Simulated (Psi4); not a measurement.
# B3LYP/aug-cc-pVDZ run of GeH3F (SMILES [F][GeH3]), part 2 of 2

Psi4 1.11. Earlier steps stand in the parts before.

**3. The triplet: energy and forces at UB3LYP/aug-cc-pVDZ**

File job.inp:

```
memory 1600 MB

molecule molecule1 {
  0 3
  F     -1.046500     0.474300     1.162200
  Ge     0.068200    -0.041600    -0.072800
  H      1.331000    -0.512000     0.658600
  H     -0.627800    -1.178000    -0.831200
  H      0.325100     1.183600    -0.958100
  units angstrom
  symmetry c1
  no_reorient
  no_com
}

set {
  reference uks
  puream true
  e_convergence 1e-09
  d_convergence 1e-08
  scf_type pk
  dft_radial_points 99
  dft_spherical_points 590
  maxiter 200
}

energy_value, wavefunction = gradient('b3lyp/aug-cc-pVDZ', return_wfn=True)
oeprop(wavefunction, 'MAYER_INDICES', 'LOWDIN_CHARGES', 'MULLIKEN_CHARGES')
print_variables()
```

On the command line:

```bash
$ psi4 job.inp job.out -n 1
```

job.out:

```text
Psi4 1.11 release

  Memory set to   1.490 GiB by Python driver.

gradient() will perform analytic gradient computation.

   => Loading Basis Set <=

    Name: AUG-CC-PVDZ
    Role: ORBITAL
    Keyword: BASIS

         ---------------------------------------------------------
                                   SCF
                              UKS Reference
                        1 Threads,   1525 MiB Core
         ---------------------------------------------------------

  ==> Geometry <==

    Molecular point group: c1
    Full point group: C1

    Geometry (in Angstrom), charge = 0, multiplicity = 3:

       Center              X                  Y                   Z               Mass
    ------------   -----------------  -----------------  -----------------  -----------------
         F           -1.046500000000     0.474300000000     1.162200000000    18.998403162730
         GE           0.068200000000    -0.041600000000    -0.072800000000    73.921177761000
         H            1.331000000000    -0.512000000000     0.658600000000     1.007825032230
         H           -0.627800000000    -1.178000000000    -0.831200000000     1.007825032230
         H            0.325100000000     1.183600000000    -0.958100000000     1.007825032230

  Running in c1 symmetry.

  Rotational constants: A =      2.56946  B =      0.30242  C =      0.30237 [cm^-1]
  Rotational constants: A =  77030.32311  B =   9066.39437  C =   9064.76402 [MHz]
  Nuclear repulsion =  126.699029936138061

  Charge       = 0
  Multiplicity = 3
  Electrons    = 44
  Nalpha       = 23
  Nbeta        = 21

  ==> Algorithm <==

  SCF Algorithm Type is PK.
  DIIS enabled.
  MOM disabled.
  Fractional occupation disabled.
  Guess Type is SAD.
  Energy threshold   = 1.00e-09
  Density threshold  = 1.00e-08
  Integral threshold = 1.00e-12

  ==> Primary Basis <==

  Basis Set: AUG-CC-PVDZ
    Blend: AUG-CC-PVDZ
    Number of shells: 38
    Number of basis functions: 86
    Number of Cartesian functions: 91
    Spherical Harmonics?: true
    Max angular momentum: 2

  ==> DFT Potential <==

   => LibXC <=

    Version 7.1.2

   => Composite Functional: B3LYP <=

    B3LYP Hyb-GGA Exchange-Correlation Functional

    Deriv               =              1
    GGA                 =           TRUE
    Meta                =          FALSE

    Exchange Hybrid     =           TRUE
    MP2 Hybrid          =          FALSE

   => Exchange Functionals <=

    0.0800   Slater exchange
    0.7200         Becke 88

   => Exact (HF) Exchange <=

    0.2000               HF

   => Correlation Functionals <=

    0.1900   Vosko, Wilk & Nusair (VWN5_RPA)
    0.8100   Lee, Yang & Parr

   => LibXC Density Thresholds  <==

    XC_HYB_GGA_XC_B3LYP:  1.00E-15

   => Molecular Quadrature <=

    Radial Scheme          =       TREUTLER
    Pruning Scheme         =           NONE
    Nuclear Scheme         =       TREUTLER

    Blocking Scheme        =         OCTREE
    BS radius alpha        =              1
    Pruning alpha          =              1
    Radial Points          =             99
    Spherical Points       =            590
    Total Points           =         283024
    Total Blocks           =           2109
    Max Points             =            256
    Max Functions          =             86
    Weights Tolerance      =       1.00E-15

  ==> Integral Setup <==

  Using in-core PK algorithm.
   Calculation information:
      Number of atoms:                   5
      Number of AO shells:              38
      Number of primitives:            139
      Number of atomic orbitals:        91
      Number of basis functions:        86

      Integral cutoff                 1.00e-12
      Number of threads:                 1

  Performing in-core PK
  Using 13998822 doubles for integral storage.
  We computed 274905 shell quartets total.
  Whereas there are 274911 unique shell quartets.

  ==> DiskJK: Disk-Based J/K Matrices <==

    J tasked:                  Yes
    K tasked:                  Yes
    wK tasked:                  No
    Memory [MiB]:              478
    Schwarz Cutoff:          1E-12

  Cached 100.0% of DFT collocation blocks in 0.650 [GiB].

  Minimum eigenvalue in the overlap matrix is 6.2911389835E-04.
  Reciprocal condition number of the overlap matrix is 8.7633928131E-05.
    Using symmetric orthogonalization.

  ==> Pre-Iterations <==

  SCF Guess: Superposition of Atomic Densities via on-the-fly atomic UHF (no occupation information).

   -------------------------
    Irrep   Nso     Nmo
   -------------------------
     A         86      86
   -------------------------
    Total      86      86
   -------------------------

  ==> Iterations <==

                        Total Energy        Delta E     RMS |[F,P]|

   @UKS iter SAD: -2175.11862134499233   -2.17512e+03   0.00000e+00
   @UKS iter   1: -2177.60785400353370   -2.48923e+00   1.49997e-02 DIIS/ADIIS
   @UKS iter   2: -2177.50344935364092    1.04405e-01   1.94142e-02 DIIS/ADIIS
   @UKS iter   3: -2178.38155879271608   -8.78109e-01   3.80339e-03 DIIS/ADIIS
   @UKS iter   4: -2178.33946083991259    4.20980e-02   5.58588e-03 DIIS/ADIIS
   @UKS iter   5: -2178.43236859905483   -9.29078e-02   7.55170e-04 DIIS/ADIIS
   @UKS iter   6: -2178.43462055145073   -2.25195e-03   1.19989e-04 DIIS/ADIIS
   @UKS iter   7: -2178.43466129933267   -4.07479e-05   1.80826e-04 DIIS/ADIIS
   @UKS iter   8: -2178.43479040219381   -1.29103e-04   6.55251e-05 DIIS
   @UKS iter   9: -2178.43481081336267   -2.04112e-05   1.27395e-05 DIIS
   @UKS iter  10: -2178.43481338238371   -2.56902e-06   6.59705e-06 DIIS
   @UKS iter  11: -2178.43481471510404   -1.33272e-06   5.11638e-06 DIIS
   @UKS iter  12: -2178.43481600812947   -1.29303e-06   4.97718e-06 DIIS
   @UKS iter  13: -2178.43481701962673   -1.01150e-06   4.99508e-06 DIIS
   @UKS iter  14: -2178.43481627457732    7.45049e-07   4.90049e-06 DIIS
   @UKS iter  15: -2178.43480892228627    7.35229e-06   3.86495e-06 DIIS
   @UKS iter  16: -2178.43480662049933    2.30179e-06   3.77628e-06 DIIS
   @UKS iter  17: -2178.43480637797802    2.42521e-07   2.25080e-06 DIIS
   @UKS iter  18: -2178.43480509957635    1.27840e-06   4.17560e-06 DIIS
   @UKS iter  19: -2178.43480505842672    4.11496e-08   4.66278e-06 DIIS
   @UKS iter  20: -2178.43480516032014   -1.01893e-07   2.94343e-06 DIIS
   @UKS iter  21: -2178.43480522577283   -6.54527e-08   1.36436e-06 DIIS
   @UKS iter  22: -2178.43480523476683   -8.99399e-09   4.75365e-07 DIIS
   @UKS iter  23: -2178.43480523604694   -1.28011e-09   1.33322e-07 DIIS
   @UKS iter  24: -2178.43480523604330    3.63798e-12   1.89408e-08 DIIS
   @UKS iter  25: -2178.43480523604512   -1.81899e-12   1.41369e-09 DIIS
  Energy and wave function converged.

  ==> Post-Iterations <==

   Electrons on quadrature grid:
      Nalpha   =   23.0000092922 ; deviation = 9.292e-06
      Nbeta    =   20.9999998718 ; deviation = -1.282e-07
      Ntotal   =   44.0000091639 ; deviation = 9.164e-06

   @Spin Contamination Metric:   1.017892207E-02
   @S^2 Expected:                2.000000000E+00
   @S^2 Observed:                2.010178922E+00
   @S   Expected:                1.000000000E+00
   @S   Observed:                1.000000000E+00

    Orbital Energies [Eh]
    ---------------------

    Alpha Occupied:

       1A   -398.841701     2A    -49.882620     3A    -44.405548
       4A    -44.404528     5A    -44.403449     6A    -24.748236
       7A     -6.300885     8A     -4.475232     9A     -4.471341
      10A     -4.468024    11A     -1.307440    12A     -1.293607
      13A     -1.289901    14A     -1.288638    15A     -1.285482
      16A     -1.205970    17A     -0.636150    18A     -0.502517
      19A     -0.495931    20A     -0.469441    21A     -0.436280
      22A     -0.381526    23A     -0.105643

    Alpha Virtual:

      24A     -0.036845    25A     -0.001187    26A      0.001456
      27A      0.015399    28A      0.023274    29A      0.029927
      30A      0.039909    31A      0.074685    32A      0.076532
      33A      0.084929    34A      0.099593    35A      0.112560
      36A      0.157171    37A      0.212484    38A      0.219856
      39A      0.227725    40A      0.233973    41A      0.235511
      42A      0.249742    43A      0.259054    44A      0.272342
      45A      0.320020    46A      0.357124    47A      0.367699
      48A      0.380483    49A      0.383742    50A      0.390243
      51A      0.413665    52A      0.466206    53A      0.488988
      54A      0.501075    55A      0.606493    56A      0.618898
      57A      0.622409    58A      0.756868    59A      0.770918
      60A      0.786688    61A      0.910147    62A      0.978573
      63A      1.023814    64A      1.176365    65A      1.179806
      66A      1.254355    67A      1.270402    68A      1.346931
      69A      1.353433    70A      1.375994    71A      1.466861
      72A      1.593029    73A      1.630908    74A      1.652198
      75A      1.719463    76A      1.761751    77A      1.785397
      78A      1.890798    79A      1.942907    80A      1.991287
      81A      2.447211    82A      4.403662    83A      4.403788
      84A      4.505141    85A      4.525656    86A      4.603664

    Beta Occupied:

       1A   -398.840873     2A    -49.881639     3A    -44.404220
       4A    -44.403223     5A    -44.402420     6A    -24.733461
       7A     -6.298735     8A     -4.472243     9A     -4.468692
      10A     -4.466490    11A     -1.299668    12A     -1.289266
      13A     -1.287658    14A     -1.286112    15A     -1.283580
      16A     -1.173320    17A     -0.600222    18A     -0.460408
      19A     -0.455659    20A     -0.430081    21A     -0.364353

    Beta Virtual:

      22A     -0.314945    23A     -0.037427    24A     -0.027252
      25A      0.006549    26A      0.010842    27A      0.020965
      28A      0.024434    29A      0.049093    30A      0.059098
      31A      0.080830    32A      0.082461    33A      0.091198
      34A      0.122367    35A      0.125214    36A      0.163079
      37A      0.219417    38A      0.221562    39A      0.239285
      40A      0.240039    41A      0.245084    42A      0.260348
      43A      0.264117    44A      0.279585    45A      0.338595
      46A      0.372542    47A      0.376788    48A      0.390405
      49A      0.393941    50A      0.398783    51A      0.428144
      52A      0.478077    53A      0.504074    54A      0.508873
      55A      0.615935    56A      0.630198    57A      0.631280
      58A      0.773720    59A      0.783257    60A      0.804065
      61A      0.941828    62A      1.021764    63A      1.033238
      64A      1.189756    65A      1.190978    66A      1.272294
      67A      1.276559    68A      1.357585    69A      1.386435
      70A      1.389849    71A      1.501099    72A      1.634514
      73A      1.665564    74A      1.674801    75A      1.752635
      76A      1.794665    77A      1.801730    78A      1.901927
      79A      1.984024    80A      2.002222    81A      2.468041
      82A      4.434745    83A      4.435299    84A      4.539640
      85A      4.540277    86A      4.625372

    Final Occupation by Irrep:
              A
    DOCC [    21 ]
    SOCC [     2 ]
    NA   [    23 ]
    NB   [    21 ]

  @UKS Final Energy: -2178.43480523604512

   => Energetics <=

    Nuclear Repulsion Energy =            126.6990299361380607
    One-Electron Energy =               -3285.5540519072328607
    Two-Electron Energy =                1053.2703808218545873
    DFT Exchange-Correlation Energy =     -72.8501640868050657
    Empirical Dispersion Energy =           0.0000000000000000
    VV10 Nonlocal Energy =                  0.0000000000000000
    Total Energy =                      -2178.4348052360451220

  UHF NO Occupations:
  HONO-2 :   21  A 1.9971311
  HONO-1 :   22  A 1.0000000
  HONO-0 :   23  A 1.0000000
  LUNO+0 :   24  A 0.0028689
  LUNO+1 :   25  A 0.0016066
  LUNO+2 :   26  A 0.0004786
  LUNO+3 :   27  A 0.0000759

Computation Completed

Properties will be evaluated at   0.000000,   0.000000,   0.000000 [a0]

Properties computed using the SCF density matrix

 Multipole Moments:

 ------------------------------------------------------------------------------------
     Multipole            Electronic (a.u.)      Nuclear  (a.u.)        Total (a.u.)
 ------------------------------------------------------------------------------------

 L = 1.  Multiply by 2.5417464519 to convert [e a0] to [Debye]
 Dipole X            :         11.9436498          -11.7310418            0.2126079
 Dipole Y            :         -4.9479182            4.5941132           -0.3538050
 Dipole Z            :        -13.3493383           13.2271380           -0.1222003
 Magnitude           :                                                    0.4304800

 ------------------------------------------------------------------------------------

	total time  =         29 seconds =       0.48 minutes

         ------------------------------------------------------------
                                   SCF GRAD
         ------------------------------------------------------------

  ==> Geometry <==

    Molecular point group: c1
    Full point group: C1

    Geometry (in Angstrom), charge = 0, multiplicity = 3:

       Center              X                  Y                   Z               Mass
    ------------   -----------------  -----------------  -----------------  -----------------
         F           -1.046500000000     0.474300000000     1.162200000000    18.998403162730
         GE           0.068200000000    -0.041600000000    -0.072800000000    73.921177761000
         H            1.331000000000    -0.512000000000     0.658600000000     1.007825032230
         H           -0.627800000000    -1.178000000000    -0.831200000000     1.007825032230
         H            0.325100000000     1.183600000000    -0.958100000000     1.007825032230

  Nuclear repulsion =  126.699029936138061

  ==> Basis Set <==

  Basis Set: AUG-CC-PVDZ
    Blend: AUG-CC-PVDZ
    Number of shells: 38
    Number of basis functions: 86
    Number of Cartesian functions: 91
    Spherical Harmonics?: true
    Max angular momentum: 2

  ==> DirectJKGrad: Integral-Direct SCF Gradients <==

    Gradient:                    1
    J tasked:                  Yes
    K tasked:                  Yes
    wK tasked:                  No
    Integrals threads:           1
    Schwarz Cutoff:          1E-12

  ==> DFT Potential <==

   => LibXC <=

    Version 7.1.2

   => Composite Functional: B3LYP <=

    B3LYP Hyb-GGA Exchange-Correlation Functional

    Deriv               =              1
    GGA                 =           TRUE
    Meta                =          FALSE

    Exchange Hybrid     =           TRUE
    MP2 Hybrid          =          FALSE

   => Exchange Functionals <=

    0.0800   Slater exchange
    0.7200         Becke 88

   => Exact (HF) Exchange <=

    0.2000               HF

   => Correlation Functionals <=

    0.1900   Vosko, Wilk & Nusair (VWN5_RPA)
    0.8100   Lee, Yang & Parr

   => LibXC Density Thresholds  <==

    XC_HYB_GGA_XC_B3LYP:  1.00E-15

   => Molecular Quadrature <=

    Radial Scheme          =       TREUTLER
    Pruning Scheme         =           NONE
    Nuclear Scheme         =       TREUTLER

    Blocking Scheme        =         OCTREE
    BS radius alpha        =              1
    Pruning alpha          =              1
    Radial Points          =             99
    Spherical Points       =            590
    Total Points           =         283024
    Total Blocks           =           2109
    Max Points             =            256
    Max Functions          =             86
    Weights Tolerance      =       1.00E-15

  -Total Gradient:
     Atom            X                  Y                   Z
    ------   -----------------  -----------------  -----------------
       1        0.048149641524    -0.018991745425    -0.054812537244
       2       -0.036563889738    -0.027579434444     0.060272545657
       3       -0.013027245878     0.019403337427    -0.007558799870
       4        0.001369677159     0.024295179244     0.003420979971
       5        0.000072850130     0.002872016314    -0.001323527836

	total time  =         16 seconds =       0.27 minutes

Properties will be evaluated at   0.000000,   0.000000,   0.000000 [a0]
OEProp: No title given, name of density matrix used for the following properties is 'SCF alpha density'
  Mulliken Charges: (a.u.)
   Center  Symbol    Alpha    Beta     Spin     Total
       1     F     4.76977  4.53536  0.23442 -0.30513
       2    GE    16.84114 15.70837  1.13276 -0.54951
       3     H     0.51705  0.18511  0.33194  0.29784
       4     H     0.51738  0.18468  0.33269  0.29794
       5     H     0.35466  0.38648 -0.03182  0.25886

   Total alpha = 23.00000, Total beta = 21.00000, Total charge = -0.00000

  Lowdin Charges: (a.u.)
   Center  Symbol    Alpha    Beta     Spin     Total
       1     F     4.86300  4.42566  0.43734 -0.28865
       2    GE    16.13270 15.27132  0.86138  0.59597
       3     H     0.70140  0.37621  0.32519 -0.07760
       4     H     0.70159  0.37584  0.32576 -0.07743
       5     H     0.60131  0.55098  0.05034 -0.15229

  Total alpha = 23.00000, Total beta = 21.00000, Total charge = -0.00000

  Mayer Bond Indices:

  Total Bond Index:
  Irrep: 1 Size: 5 x 5

                 1                   2                   3                   4                   5

    1     0.00000000000000     0.53334020692179     0.06380811936017     0.06394492544008     0.00088029336472
    2     0.53334020692179     0.00000000000000     0.75187905561163     0.75150874049405     0.91887362697237
    3     0.06380811936017     0.75187905561163     0.00000000000000     0.03421204016486     0.02272968180495
    4     0.06394492544008     0.75150874049405     0.03421204016486     0.00000000000000     0.02257511089298
    5     0.00088029336472     0.91887362697237     0.02272968180495     0.02257511089298     0.00000000000000

  Alpha Contribution:
  Irrep: 1 Size: 5 x 5

                 1                   2                   3                   4                   5

    1     0.00000000000000    -0.00052090876086    -0.00701472442481    -0.00702308370564    -0.00517902773804
    2    -0.00052090876086     0.00000000000000     0.55089887389722     0.55103101273424     0.47183524701105
    3    -0.00701472442481     0.55089887389722     0.00000000000000     0.01546819774731     0.01228713715559
    4    -0.00702308370564     0.55103101273424     0.01546819774731     0.00000000000000     0.01228285572287
    5    -0.00517902773804     0.47183524701105     0.01228713715559     0.01228285572287     0.00000000000000

  Beta Contribution:
  Irrep: 1 Size: 5 x 5

                 1                   2                   3                   4                   5

    1     0.00000000000000     0.53386111568265     0.07082284378499     0.07096800914572     0.00605932110276
    2     0.53386111568265     0.00000000000000     0.20098018171441     0.20047772775982     0.44703837996132
    3     0.07082284378499     0.20098018171441     0.00000000000000     0.01874384241755     0.01044254464936
    4     0.07096800914572     0.20047772775982     0.01874384241755     0.00000000000000     0.01029225517011
    5     0.00605932110276     0.44703837996132     0.01044254464936     0.01029225517011     0.00000000000000

  Atomic Valences:

 #  #
 Irrep: 1
      1:    0.661973545086760
      2:    2.955601629999840
      3:    0.872628896941619
      4:    0.872240816991972
      5:    0.965058713035011

  Variable Map:
  ----------------------------------------------------------------------------
  "CURRENT ENERGY"              =>   -2178.434805236045
  "CURRENT REFERENCE ENERGY"    =>   -2178.434805236045
  "DD SOLVATION ENERGY"         =>       0.000000000000
  "DFT FUNCTIONAL TOTAL ENERGY" =>   -2178.434805236045
  "DFT TOTAL ENERGY"            =>   -2178.434805236045
  "DFT VV10 ENERGY"             =>       0.000000000000
  "DFT XC ENERGY"               =>     -72.850164086805
  "GRID ELECTRONS ALPHA"        =>      23.000009292165
  "GRID ELECTRONS BETA"         =>      20.999999871775
  "GRID ELECTRONS TOTAL"        =>      44.000009163939
  "NUCLEAR REPULSION ENERGY"    =>     126.699029936138
  "ONE-ELECTRON ENERGY"         =>   -3285.554051907233
  "PCM POLARIZATION ENERGY"     =>       0.000000000000
  "PE ENERGY"                   =>       0.000000000000
  "SCF ITERATION ENERGY"        =>   -2178.434805236045
  "SCF ITERATIONS"              =>      25.000000000000
  "SCF TOTAL ENERGY"            =>   -2178.434805236045
  "TWO-ELECTRON ENERGY"         =>    1053.270380821855
  "XC GRID RADIAL POINTS"       =>      99.000000000000
  "XC GRID SPHERICAL POINTS"    =>     590.000000000000
  "XC GRID TOTAL POINTS"        =>  283024.000000000000

  Array Variable Map:
  ----------------------------------------------------------------------------
  "CURRENT DIPOLE"              =>       0.212607929879 ... -0.122200325964 1 by 3
  "CURRENT GRADIENT"            =>       0.048149641524 ... -0.001323527836 5 by 3
  "DFT TOTAL GRADIENT"          =>       0.048149641524 ... -0.001323527836 5 by 3
  "SCF DIPOLE"                  =>       0.212607929879 ... -0.122200325964 1 by 3
  "SCF TOTAL ENERGIES"          =>   -2175.118621344992 ... -2178.434805236045 1 by 26
  "SCF TOTAL GRADIENT"          =>       0.048149641524 ... -0.001323527836 5 by 3

    Psi4 run time: 0:00:44.46
```

It took 46 s on 1 thread of Intel Xeon 6975P-C (Granite Rapids), shared host; peak memory 1.2 GiB.

**4. Results**

The summary covers parts 1 to 2.

At B3LYP/aug-cc-pVDZ:

```
                                        quantity           value
                           singlet: total energy  -2178.69966 Eh
                          singlet: dipole moment          2.21 D
                            singlet: HOMO energy        -9.49 eV
                            singlet: LUMO energy        -0.85 eV
                          singlet: HOMO–LUMO gap         8.64 eV
                           triplet: total energy  -2178.43481 Eh
                          triplet: dipole moment          1.09 D
     triplet: HOMO energy (highest over α and β)        -2.87 eV
                                   triplet: ⟨S²⟩           2.010
               triplet: largest force on an atom      3.893 eV/Å
vertical energy of the triplet above the singlet        7.207 eV
```

**Reading.** At this shape the triplet lies 7.21 eV (166 kcal/mol) above the singlet.
